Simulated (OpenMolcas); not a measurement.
# quartet SiH3 at 6 levels

Wanted: a comparison of 6 runs (UHF/3-21G, UB3LYP/3-21G, UM06-2X/3-21G, UPBE/3-21G, UPBE0/3-21G, ROCCSD(T)/3-21G) of quartet SiH3. 

Program for the calculation: OpenMolcas 26.06.

**Experimental background.**

The silyl radical is a pyramid of $C_{3v}$ symmetry with three Si–H bonds and an unpaired electron in a silicon orbital of mixed 3s and 3p character; the values below are compiled ones from reference works. The 3p part of that orbital appears in ESR of the radical isolated in krypton, where the $^{29}\mathrm{Si}$ anisotropic coupling constant $B$ has a magnitude of $24$ G [5]. The isotropic $^{1}\mathrm{H}$ coupling of the matrix-trapped radical is $8.1$ G [6]. In krypton the radical rotates, and the observed $g_\perp = 2.005$ and $g_\parallel = 2.007$ [5] are motional averages, not the principal values of a fixed molecule.

The pyramid inverts through a planar form, and its umbrella mode $\nu_2$ ($A_1$) lies at $727.9\ \mathrm{cm^{-1}}$ in the gas [4]. This is an anharmonic interval in a double-well potential, so a harmonic frequency computed at the pyramidal minimum should lie above it.

For the energy of the bonds, the enthalpy of formation of the gas at $298$ K is given as $205.4 \pm 13$ kJ/mol [1] and as $200.4 \pm 2.5$ kJ/mol [2], which agree within their uncertainties. The $\mathrm{H_2Si{-}H}$ dissociation energy is listed as $268$ kJ/mol [3], which is low against the usual value of about $290$ kJ/mol and is doubtful as a benchmark. Adding an electron to the half-filled orbital releases $1.406$ eV, the electron affinity [3].

Sources

[1] a printed reference work, on heats of formation of free radicals
[2] a printed reference work, on enthalpies of formation of free radicals
[3] a printed reference work, on structure and properties of AH3 type molecules
[4] a printed reference work, on vibrational frequencies of pyramidal XH3 molecules
[5] a printed reference work, on ESR of matrix-isolated Group IV hydride radicals
[6] a printed reference work, on EPR hyperfine couplings of small inorganic radicals

The runs below aren't set against these values.

### 1 The structure to begin with

SiH3 has 4 atoms, charge 0, and is taken as a quartet. SMILES of the parent species: `[SiH3]`. The shape is that of a PBE0-D4/def2-TZVP optimisation. That shape belongs to the parent species and isn't relaxed for this state.

Bond lengths: Si1–H2 1.486 Å, Si1–H3 1.486 Å, Si1–H4 1.486 Å. Angles: H2–Si1–H3 111.2°, H2–Si1–H4 111.2°, H3–Si1–H4 111.2°.

### 2 A single-point energy at UHF/3-21G (run 1)

File mol.inp:

```
* H3Si Hartree-Fock
&gateway
baslib = $CurrDir
coord
4
bohr
Si     0.55516374    -0.05083363    -0.30997178
H      1.05664036     1.25723479     2.12386319
H     -0.42337424    -2.64873462     0.11362923
H     -1.18842986     1.44233346    -1.92750175
basis = 3-21G
group = NoSym
&seward
&scf
uhf
spin = 4
thresholds = 1e-10 1e-07 1e-07 1e-05
prorbitals = 1 1
```

The basis set 3-21G is read from a file made from the Basis Set Exchange's data (not shown).

Run with:

```
$ export MOLCAS_MEM=1860
$ pymolcas mol.inp > mol.log
```

The log of the run:

```text
--- Start Module: gateway ---
[...]
--- Stop Module: gateway /rc=_RC_ALL_IS_WELL_ ---
--- Start Module: seward ---
[...]
      Basis functions           19
--- Stop Module: seward /rc=_RC_ALL_IS_WELL_ ---
--- Start Module: scf ---
[...]
       Convergence after  27 Iterations
[...]
::    Total SCF energy                               -288.7560720669
[...]
      Total spin, S                                     1.5012835448
[...]
      Total electronic charge=   17.000000
      Total            charge=   -0.000000
[...]
      Dipole Moment (debye):
      Origin of the operator (angstrom)=    0.2556   -0.0234   -0.1427
                   X=  2.6200E-01               Y=  8.1953E-01               Z=  1.5445E+00           Total=  1.7679E+00
      Quadrupole Moment (debye*angstrom):
[...]
--- Stop Module: scf /rc=_RC_ALL_IS_WELL_ ---
[...]
```

Run time: 2 s. Hardware: 1 thread of Arm Neoverse V1, shared host; peak memory 0.37 GiB.

### 3 The energy at UB3LYP/3-21G (run 2)

File mol.inp:

```
* H3Si Kohn-Sham DFT
&GATEWAY
BasLib=$CurrDir
Coord
4
bohr
Si     0.55516374    -0.05083363    -0.30997178
H      1.05664036     1.25723479     2.12386319
H     -0.42337424    -2.64873462     0.11362923
H     -1.18842986     1.44233346    -1.92750175
Basis=3-21G
Group=NoSym
&SEWARD
GridInput
Grid=UltraFine
End of Grid
&SCF
UHF
Spin=4
KSDFT=B3LYP
Thresholds=1e-10 1e-07 1e-07 1e-05
PrOrbitals=1 1
```

The basis set 3-21G is read from a file made from the Basis Set Exchange's data (not shown).

Run with:

```
$ export MOLCAS_MEM=1860
$ pymolcas mol.inp > mol.log
```

The log of the run:

```text
--- Start Module: gateway ---
[...]
--- Stop Module: gateway /rc=_RC_ALL_IS_WELL_ ---
--- Start Module: seward ---
[...]
      Basis functions           19
--- Stop Module: seward /rc=_RC_ALL_IS_WELL_ ---
--- Start Module: scf ---
[...]
       Convergence after  27 Iterations
[...]
::    Total KS-DFT energy                            -289.3640095289
[...]
      Total spin, S                                     1.5001724993
[...]
      Total electronic charge=   17.000000
      Total            charge=   -0.000000
[...]
      Dipole Moment (debye):
      Origin of the operator (angstrom)=    0.2556   -0.0234   -0.1427
                   X= -3.4151E-01               Y=  5.1709E-01               Z=  1.1645E+00           Total=  1.3192E+00
      Quadrupole Moment (debye*angstrom):
[...]
--- Stop Module: scf /rc=_RC_ALL_IS_WELL_ ---
[...]
```

Wall time 11 s (1 thread of Arm Neoverse V1, shared host); peak memory 0.37 GiB.

Runs 3 to 5 aren't shown in full; the table further down has their settings and results.

### 4 The energy at ROCCSD(T)/3-21G (run 6)

File mol.inp:

```
&GATEWAY
  BasLib=$CurrDir
  Coord
  4
  bohr
  Si     0.55516374    -0.05083363    -0.30997178
  H      1.05664036     1.25723479     2.12386319
  H     -0.42337424    -2.64873462     0.11362923
  H     -1.18842986     1.44233346    -1.92750175
  Basis=3-21G
  Group=NoSym

&SEWARD

&SCF
  UHF
  Spin=4
  Thresholds=1e-10 1e-07 1e-07 1e-05
  PrOrbitals=1 1

&RASSCF
  FileOrb=$Project.UnaOrb
  Spin=4
  Nactel=3 0 0
  Inactive=7
  Ras2=3
  OutOrbitals=Canonical
  OrbListing=Nothing

&MOTRA
  JobIph
  Frozen=5

&CCSDT
  CCT
  Triples=3
  Iterations=80
  Accuracy=1e-08
  Extrapolation=5 4
```

The basis set 3-21G is read from a file made from the Basis Set Exchange's data (not shown).

Run with:

```
$ export MOLCAS_MEM=1860
$ pymolcas mol.inp > mol.log
```

The log of the run:

```text
--- Start Module: gateway ---
[...]
--- Stop Module: gateway /rc=_RC_ALL_IS_WELL_ ---
[...]
      Basis functions           19
[...]
       Convergence after  27 Iterations
[...]
::    Total SCF energy                               -288.7560720669
[...]
      Total spin, S                                     1.5012835448
[...]
      Number of active orbitals                  3
[...]
      Spin quantum number                      1.5
[...]
      Active orbitals                            3
[...]
      Number of CSFs                             1
[...]
      Number of root(s) required                 1
[...]
      Convergence after 14 iterations
[...]
      printout of CI-coefficients larger than  0.05 for root  1
      energy=    -288.754810
      conf/sym  111     Coeff  Weight
             1  uuu   1.00000 1.00000
      Natural orbitals and occupation numbers for root  1
      sym 1:   1.000000   1.000000   1.000000
      ************************************************************************************************************************
      *                                                    Final results                                                     *
[...]
::    RASSCF root number  1 Total energy:   -288.75481006
[...]
      Total electronic charge=   17.000000
      Total            charge=   -0.000000
[...]
      Dipole Moment (debye):
      Origin of the operator (angstrom)=    0.2556   -0.0234   -0.1427
                   X=  2.2976E-01               Y=  8.2388E-01               Z=  1.5653E+00           Total=  1.7837E+00
      Quadrupole Moment (debye*angstrom):
[...]
--- Start Module: motra ---
[...]
      *** WARNING: Default frozen orbitals is overwritten by user input.
      *** Default values:   2
[...]
--- Stop Module: motra /rc=_RC_ALL_IS_WELL_ ---
--- Start Module: ccsdt ---
[...]
      Convergence after                    28  Iterations
      Total energy (diff) :    -288.81645793      -0.00000001
[...]
 METHOD                       : CCSD+T(CCSD)+<T3(1)WT1>+<T3(1)UT2> = CCSD(T)
[...]
       CCSD     =      -288.8164579255605
[...]
--- Stop Module: ccsdt /rc=_RC_ALL_IS_WELL_ ---
[...]
```

Run time: 3.3 s. Hardware: 1 thread of Arm Neoverse V1, shared host; peak memory 0.37 GiB.

### 5 The series

| run | level | integration grid | frozen core orbitals | energy (Eh) | dipole moment (D) | HOMO energy (eV) | ⟨S²⟩ | wall time |
| --- | --- | --- | --- | --- | --- | --- | --- | --- |
| 1 | UHF/3-21G | – | – | -288.756072 | 1.77 | -3.68 | 3.755 | 2 s |
| 2 | UB3LYP/3-21G | UltraFine | – | -289.364010 | 1.32 | -1.01 | 3.751 | 11 s |
| 3 | UM06-2X/3-21G | UltraFine | – | -289.295325 | 1.23 | -2.03 | 3.753 | 17 s |
| 4 | UPBE/3-21G | UltraFine | – | -289.189244 | 1.46 | -0.44 | 3.751 | 10 s |
| 5 | UPBE0/3-21G | UltraFine | – | -289.219369 | 1.44 | -1.36 | 3.751 | 9.9 s |
| 6 | ROCCSD(T)/3-21G | – | 5 | -288.817578 | – | – | – | 3.3 s |

### 6 What came out

```
             quantity          value
  run 6: total energy  -288.81758 Eh
run 6: (T) correction      -1.12 mEh
```

**Reading.** Over runs 1, 2, 3, 4, 5 the dipole moment (its size) runs from 1.23 D (UM06-2X/3-21G) to 1.77 D (UHF/3-21G). Totals of different functionals can't be ranked against each other. All runs together took 53 s, the longest 17 s.
